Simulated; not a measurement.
# MnAl2O4 (Fd-3m): electronic structure

Method: DFT PBE+U (U_eff = 3.9 eV on Mn 3d), scalar-relativistic, plane waves, PAW.

### Step 1. The structure to begin with

Symmetry: Fd-3m, No. 227, cubic system. Conventional cell: a = 8.299 Å, b = 8.299 Å, c = 8.299 Å, α = 90.00°, β = 90.00°, γ = 90.00°. Around Mn (site symmetry -43m) lie 4 O at 2.04 Å. Al (site symmetry -3m) has 6 O at 1.95 Å as nearest neighbours. Around O (site symmetry 3m) lie 3 Al at 1.95 Å and 1 Mn at 2.04 Å.

As a file:

```cif
data_structure
_symmetry_space_group_name_H-M 'P 1'
_symmetry_Int_Tables_number 1
_cell_length_a 5.8682
_cell_length_b 5.8682
_cell_length_c 5.8682
_cell_angle_alpha 60.000
_cell_angle_beta 60.000
_cell_angle_gamma 60.000
_cell_volume 142.89
loop_
_atom_site_label
_atom_site_type_symbol
_atom_site_fract_x
_atom_site_fract_y
_atom_site_fract_z
_atom_site_occupancy
Mn1 Mn 0.75000 0.75000 0.75000 1
Mn2 Mn 0.50000 0.50000 0.50000 1
Al1 Al 0.12500 0.12500 0.62500 1
Al2 Al 0.62500 0.12500 0.12500 1
Al3 Al 0.12500 0.12500 0.12500 1
Al4 Al 0.12500 0.62500 0.12500 1
O1 O 0.89163 0.89163 0.89163 1
O2 O 0.35837 0.92490 0.35837 1
O3 O 0.32510 0.89163 0.89163 1
O4 O 0.89163 0.89163 0.32510 1
O5 O 0.35837 0.35837 0.35837 1
O6 O 0.89163 0.32510 0.89163 1
O7 O 0.35837 0.35837 0.92490 1
O8 O 0.92490 0.35837 0.35837 1
```

Starting moments: Mn 4.43, -4.43 μB.

### Step 2. Bands and density of states at the final cell

The input, input.yaml:

```yaml
crystal:
  lattice:
    - [0.0, 4.1494455161, 4.1494455161]
    - [4.1494455161, 0.0, 4.1494455161]
    - [4.1494455161, 4.1494455161, 0.0]
  atoms:
    - { symbol: Mn, position: [0.75, 0.75, 0.75], spin: 4.43 }
    - { symbol: Mn, position: [0.5, 0.5, 0.5], spin: -4.43 }
    - { symbol: Al, position: [0.125, 0.125, 0.6250000001] }
    - { symbol: Al, position: [0.6250000001, 0.125, 0.125] }
    - { symbol: Al, position: [0.125, 0.125, 0.125] }
    - { symbol: Al, position: [0.125, 0.6250000001, 0.125] }
    - { symbol: O, position: [0.8916343253, 0.8916343253, 0.8916343253] }
    - { symbol: O, position: [0.3583656746, 0.9249029761, 0.3583656746] }
    - { symbol: O, position: [0.325097024, 0.8916343253, 0.8916343253] }
    - { symbol: O, position: [0.8916343253, 0.8916343253, 0.325097024] }
    - { symbol: O, position: [0.3583656746, 0.3583656746, 0.3583656746] }
    - { symbol: O, position: [0.8916343253, 0.325097024, 0.8916343253] }
    - { symbol: O, position: [0.3583656746, 0.3583656746, 0.9249029761] }
    - { symbol: O, position: [0.9249029761, 0.3583656746, 0.3583656746] }
basis:
  ecutwfc: 420
  ecutrho_ratio: 4
kpoints:
  mp_grid: { grid: [4, 4, 4] }
  band_path:
    path:
      - [[0.0, 0.0, 0.0], [0.5, 0.0, 0.5], [0.625, 0.25, 0.625]]
      - [[0.375, 0.375, 0.75], [0.0, 0.0, 0.0], [0.5, 0.5, 0.5], [0.5, 0.25, 0.75], [0.5, 0.0, 0.5]]
    npoints: 10
hamiltonian:
  xc: pbe
  hubbard: { sites: [{ species: Mn, l: d, u_eff: 3.9 }] }
scf:
  occupations: { method: gaussian, width: 0.05 }
  lower_state_search: "off"
  n_extra_bands: 48
output:
  forces: true
  stress: true
  eigenvalues: true
  populations: true
  hubbard: { sites: [{ species: Mn, l: d }] }
  dos: { projected: true, de: 0.02, nscf_kmesh: { grid: [6, 6, 6] } }
  bader: false
magnetization:
  spin_polarized: true
checkpoint:
  read: start.run
  write: ck
  compress: false
  write_wavefunctions: false
  write_every: 100000
```

It reads its starting density from start.run, saved by an earlier run on this cell.

The run is started by

```sh
$ dft run input.yaml --threads 4 --pin off --max-ram 10240MiB --backend cpu --events-out ev --progress --plain --runs-dir out
```

**Question.** How long does this run take on 4 threads of Intel Xeon Platinum 8488C (Sapphire Rapids), shared host, and how much memory does it need?

About 28 s, with a peak of 1.5 GiB.
